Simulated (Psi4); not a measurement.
# PbTe (SMILES [Te][Pb]) at B2PLYP/def2-TZVPP (core potential, density fitting for correlation)

What is the vertical singlet–triplet gap of PbTe at B2PLYP/def2-TZVPP (core potential, density fitting for correlation)? 

The calculation is run with Psi4 1.11.

2 further runs of the same task are left out: 2 set aside as unsound or not needed.

**What is known from experiment.**

These values, all taken from reference works, describe the free molecule and not the rock-salt crystal. The equilibrium bond length from microwave spectroscopy is $r_e = 2.5950$ Å [2]. It corresponds to the minimum of a computed potential curve, with no correction for vibrational averaging.

The harmonic frequency of the $X\,^1\Sigma$ ground state is $\omega_e = 211.8\ \mathrm{cm^{-1}}$, from an old compilation based on the band heads of electronic spectra [3]. It is to be compared with a harmonic frequency, though heads are displaced from band origins, so agreement to the last digit means little.

Band heads also give $\omega_e$ for five excited states: $141.37\ \mathrm{cm^{-1}}$ for $A$, $145.51\ \mathrm{cm^{-1}}$ for $B$, $142.6\ \mathrm{cm^{-1}}$ for $D$, $176.4\ \mathrm{cm^{-1}}$ for $F$ and $159.6\ \mathrm{cm^{-1}}$ for $G$ [3]. All lie below the ground-state value. In so heavy a molecule spin-orbit coupling mixes the excited states, and a calculation has to include it before its states can be matched to these.

The compiled bond dissociation enthalpy, for PbTe going to Pb and Te, is $249.8 \pm 10\ \mathrm{kJ\,mol^{-1}}$ [1], which makes it a coarse test. Here spin-orbit coupling is decisive: it lowers the separated atoms by roughly $1.3$ eV in total and the molecule by much less, so a calculation without it overbinds.

Sources

[1] a printed reference work, on cation exchange thermodynamics in metal chalcogenide nanomaterials
[2] a printed reference work, on gas-phase molecular structures of inorganic molecules
[3] a printed reference work, on spectroscopic constants of diatomic molecules

This is context; the session makes no direct comparison.

## Step 1: The system as given

The species is PbTe (2 atoms), meant as a singlet with charge 0. As SMILES, `[Te][Pb]`. The coordinates come from a PBE0-D4/def2-TZVP relaxation.

Bond lengths: Te1–Pb2 2.590 Å.

## Step 2: A single-point energy at B2PLYP/def2-TZVPP (core potential, density fitting for correlation)

File input.dat:

```
memory 2.2 GB

molecule m {
  0 1
  Te
  Pb 1 2.58987
  symmetry c1
}

set {
  basis                def2-TZVPP
  puream               true
  e_convergence        1e-09
  d_convergence        1e-08
  scf_type             pk
  dft_radial_points    99
  dft_spherical_points 590
  num_frozen_docc      8
}

e = energy("b2plyp")
```

Command:

```sh
$ psi4 input.dat output.dat -n 1
```

output.dat:

```text
Psi4 1.11 release

   => Loading Basis Set <=

    Name: DEF2-TZVPP
    Role: ORBITAL
    Keyword: BASIS

    !!!  WARNING: ECP capability is in beta. Please check occupations closely.  !!!

         ---------------------------------------------------------
                                   SCF
                              RKS Reference
                        1 Threads,   2098 MiB Core
         ---------------------------------------------------------

  ==> Geometry <==

    Molecular point group: c1
    Full point group: C_inf_v

    Geometry (in Angstrom), charge = 0, multiplicity = 1:

       Center              X                  Y                   Z               Mass
    ------------   -----------------  -----------------  -----------------  -----------------
         TE           0.000000000000     0.000000000000    -1.594139663381   129.906222748000
         PB           0.000000000000     0.000000000000     0.995730336619   207.976652500000

  Running in c1 symmetry.

  Rotational constants: A = ************  B =      0.03143  C =      0.03143 [cm^-1]
  Rotational constants: A = ************  B =    942.28638  C =    942.28638 [MHz]
  Nuclear repulsion =  107.884012415202307

  Charge       = 0
  Multiplicity = 1
  Electrons    = 46
  Nalpha       = 23
  Nbeta        = 23

  ==> Algorithm <==

  SCF Algorithm Type is PK.
  DIIS enabled.
  MOM disabled.
  Fractional occupation disabled.
  Guess Type is SAD.
  Energy threshold   = 1.00e-09
  Density threshold  = 1.00e-08
  Integral threshold = 1.00e-12

  ==> Primary Basis <==

  Basis Set: DEF2-TZVPP
    Blend: DEF2-TZVPP
    Number of shells: 32
    Number of basis functions: 100
    Number of Cartesian functions: 118
    Spherical Harmonics?: true
    Max angular momentum: 3

  Core potential: DEF2-TZVPP
    Number of shells: 8
    Number of ECP primitives: 36
    Number of ECP core electrons: 88
    Max angular momentum: 3

  ==> DFT Potential <==

   => LibXC <=

    Version 7.1.2

   => Composite Functional: B2PLYP <=

    B2PLYP Double Hybrid Exchange-Correlation Functional

    Deriv               =              1
    GGA                 =           TRUE
    Meta                =          FALSE

    Exchange Hybrid     =           TRUE
    MP2 Hybrid          =           TRUE

   => Exchange Functionals <=

    0.4700     XC_GGA_X_B88

   => Exact (HF) Exchange <=

    0.5300               HF

   => Correlation Functionals <=

    0.7300     XC_GGA_C_LYP

   => MP2 Correlation <=

    0.2700       MP2

   => LibXC Density Thresholds  <==

    XC_GGA_C_LYP:  1.00E-14
    XC_GGA_X_B88:  1.00E-15

   => Molecular Quadrature <=

    Radial Scheme          =       TREUTLER
    Pruning Scheme         =           NONE
    Nuclear Scheme         =       TREUTLER

    Blocking Scheme        =         OCTREE
    BS radius alpha        =              1
    Pruning alpha          =              1
    Radial Points          =             99
    Spherical Points       =            590
    Total Points           =         106683
    Total Blocks           =            945
    Max Points             =            256
    Max Functions          =             95
    Weights Tolerance      =       1.00E-15

  ==> Integral Setup <==

  Using in-core PK algorithm.
   Calculation information:
      Number of atoms:                   2
      Number of AO shells:              32
      Number of primitives:             59
      Number of atomic orbitals:       118
      Number of basis functions:       100

      Integral cutoff                 1.00e-12
      Number of threads:                 1

  Performing in-core PK
  Using 25507550 doubles for integral storage.
  We computed 129425 shell quartets total.
  Whereas there are 139656 unique shell quartets.

  ==> DiskJK: Disk-Based J/K Matrices <==

    J tasked:                  Yes
    K tasked:                  Yes
    wK tasked:                  No
    Memory [MiB]:             1328
    Schwarz Cutoff:          1E-12

  Cached 100.0% of DFT collocation blocks in 0.239 [GiB].

  Minimum eigenvalue in the overlap matrix is 2.2945019625E-03.
  Reciprocal condition number of the overlap matrix is 5.3972503349E-04.
    Using symmetric orthogonalization.

  ==> Pre-Iterations <==

  SCF Guess: Superposition of Atomic Densities via on-the-fly atomic UHF (no occupation information).

 WARNING: Atomic UHF is not converging! Try casting from a smaller basis or call Rob at CCMST.
   -------------------------
    Irrep   Nso     Nmo
   -------------------------
     A        100     100
   -------------------------
    Total     100     100
   -------------------------

  ==> Iterations <==

                        Total Energy        Delta E     RMS |[F,P]|

   @RKS iter SAD:  -456.94462555536467   -4.56945e+02   0.00000e+00
   @RKS iter   1:  -459.58222424625046   -2.63760e+00   1.14447e-02 DIIS/ADIIS
   @RKS iter   2:  -457.76257499597699    1.81965e+00   1.81180e-02 DIIS/ADIIS
   @RKS iter   3:  -460.14732592010876   -2.38475e+00   4.40220e-03 DIIS/ADIIS
   @RKS iter   4:  -460.25774513171058   -1.10419e-01   2.38411e-03 DIIS/ADIIS
   @RKS iter   5:  -460.29157707956222   -3.38319e-02   6.35397e-04 DIIS/ADIIS
   @RKS iter   6:  -460.29218459319679   -6.07514e-04   2.38567e-04 DIIS/ADIIS
   @RKS iter   7:  -460.29270473001566   -5.20137e-04   2.76198e-05 DIIS
   @RKS iter   8:  -460.29270996276136   -5.23275e-06   6.76400e-06 DIIS
   @RKS iter   9:  -460.29271060629998   -6.43539e-07   3.03049e-06 DIIS
   @RKS iter  10:  -460.29271066345177   -5.71518e-08   2.21678e-06 DIIS
   @RKS iter  11:  -460.29271071202584   -4.85741e-08   1.45494e-07 DIIS
   @RKS iter  12:  -460.29271071219949   -1.73657e-10   1.08008e-07 DIIS
   @RKS iter  13:  -460.29271071225338   -5.38876e-11   1.08369e-08 DIIS
   @RKS iter  14:  -460.29271071225747   -4.09273e-12   5.04130e-09 DIIS
  Energy and wave function converged.

  ==> Post-Iterations <==

   Electrons on quadrature grid:
      Ntotal   =   46.0000000524 ; deviation = 5.236e-08

    Orbital Energies [Eh]
    ---------------------

    Doubly Occupied:

       1A     -6.586770     2A     -5.808788     3A     -4.648762
       4A     -4.647871     5A     -4.647871     6A     -3.581284
       7A     -3.581284     8A     -3.573359     9A     -1.704853
      10A     -1.703156    11A     -1.703156    12A     -1.702042
      13A     -1.702042    14A     -0.970563    15A     -0.970562
      16A     -0.967795    17A     -0.963637    18A     -0.963637
      19A     -0.672791    20A     -0.515491    21A     -0.274255
      22A     -0.256996    23A     -0.256996

    Virtual:

      24A     -0.062023    25A     -0.062023    26A      0.025692
      27A      0.119365    28A      0.119365    29A      0.130237
      30A      0.171314    31A      0.197173    32A      0.197173
      33A      0.213531    34A      0.214172    35A      0.214172
      36A      0.231850    37A      0.231850    38A      0.317267
      39A      0.317267    40A      0.354189    41A      0.421581
      42A      0.421581    43A      0.429089    44A      0.651099
      45A      0.702632    46A      0.707653    47A      0.707653
      48A      0.712390    49A      0.712390    50A      0.719960
      51A      0.719960    52A      0.779354    53A      0.779354
      54A      0.945074    55A      0.945074    56A      0.973605
      57A      0.985796    58A      0.985796    59A      1.008412
      60A      1.019734    61A      1.019734    62A      1.024268
      63A      1.024269    64A      1.091578    65A      1.091578
      66A      1.187357    67A      1.251881    68A      1.251881
      69A      1.480870    70A      1.480870    71A      1.541262
      72A      1.553225    73A      1.553225    74A      1.665665
      75A      2.155187    76A      2.155187    77A      2.182391
      78A      2.182391    79A      2.292337    80A      2.292337
      81A      2.451971    82A      2.882107    83A      3.043719
      84A      3.043719    85A      3.060529    86A      3.060530
      87A      3.156881    88A      3.156881    89A      3.378373
      90A      4.080108    91A     35.430962    92A     35.685640
      93A     35.685640    94A     35.829096    95A     39.025282
      96A     39.025282    97A     39.175094    98A     41.124514
      99A    104.465422   100A    123.563388

    Final Occupation by Irrep:
              A
    DOCC [    23 ]
    NA   [    23 ]
    NB   [    23 ]

  @RKS Final Energy:  -460.29271071225747

   => Energetics <=

    Nuclear Repulsion Energy =            107.8840124152023066
    One-Electron Energy =               -1019.0473237375010740
    Two-Electron Energy =                 468.6124368594837506
    DFT Exchange-Correlation Energy =     -17.7418362494424322
    Empirical Dispersion Energy =           0.0000000000000000
    VV10 Nonlocal Energy =                  0.0000000000000000
    Total Energy =                       -460.2927107122574739

Computation Completed

Properties will be evaluated at   0.000000,   0.000000,   0.000000 [a0]

Properties computed using the SCF density matrix

 Multipole Moments:

 ------------------------------------------------------------------------------------
     Multipole            Electronic (a.u.)      Nuclear  (a.u.)        Total (a.u.)
 ------------------------------------------------------------------------------------

 L = 1.  Multiply by 2.5417464519 to convert [e a0] to [Debye]
 Dipole X            :         -0.0000002            0.0000000           -0.0000002
 Dipole Y            :         -0.0000000            0.0000000           -0.0000000
 Dipole Z            :         32.3504025          -30.9032290            1.4471735
 Magnitude           :                                                    1.4471735

 ------------------------------------------------------------------------------------

	total time  =          5 seconds =       0.08 minutes

   => Loading Basis Set <=

    Name: (DEF2-TZVPP AUX)
    Role: RIFIT
    Keyword: DF_BASIS_MP2

	 --------------------------------------------------------
	                          DF-MP2
	      2nd-Order Density-Fitted Moller-Plesset Theory
	              RMP2 Wavefunction,   1 Threads

	 --------------------------------------------------------

   => Auxiliary Basis Set <=

  Basis Set: (DEF2-TZVPP AUX)
    Blend: DEF2-TZVPP-RI
    Number of shells: 76
    Number of basis functions: 368
    Number of Cartesian functions: 528
    Spherical Harmonics?: true
    Max angular momentum: 5

	 --------------------------------------------------------
	                 NBF =   100, NAUX =   368
	 --------------------------------------------------------
	   CLASS    FOCC     OCC    AOCC    AVIR     VIR    FVIR
	   PAIRS       8      23      15      77      77       0
	 --------------------------------------------------------

	-----------------------------------------------------------
	 ==================> DF-MP2 Energies <====================
	-----------------------------------------------------------
	 Reference Energy          =    -460.2927107122574739 [Eh]
	 Singles Energy            =      -0.0000000000000000 [Eh]
	 Same-Spin Energy          =      -0.3661341871266412 [Eh]
	 Opposite-Spin Energy      =      -0.6384977537224714 [Eh]
	 Correlation Energy        =      -1.0046319408491127 [Eh]
	 Total Energy              =    -461.2973426531065684 [Eh]
	-----------------------------------------------------------
	 ================> DF-SCS-MP2 Energies <==================
	-----------------------------------------------------------
	 SCS Same-Spin Scale       =       0.3333333333333333 [-]
	 SCS Opposite-Spin Scale   =       1.2000000000000000 [-]
	 SCS Same-Spin Energy      =      -0.1220447290422137 [Eh]
	 SCS Opposite-Spin Energy  =      -0.7661973044669657 [Eh]
	 SCS Correlation Energy    =      -0.8882420335091794 [Eh]
	 SCS Total Energy          =    -461.1809527457666604 [Eh]
	-----------------------------------------------------------

    B2PLYP Energy Summary
    ---------------------
    DFT Reference Energy                  =  -460.2927107122574739
    Scaled MP2 Correlation                =    -0.2712506240292604
    @Final double-hybrid DFT total energy =  -460.5639613362867522

	total time  =          0 seconds =       0.00 minutes

    Psi4 run time: 0:00:05.23
```

Wall time 6.3 s (1 thread of Intel Xeon 6975P-C (Granite Rapids), shared host); peak memory 0.64 GiB.

(Continued in part 2 of 2.)
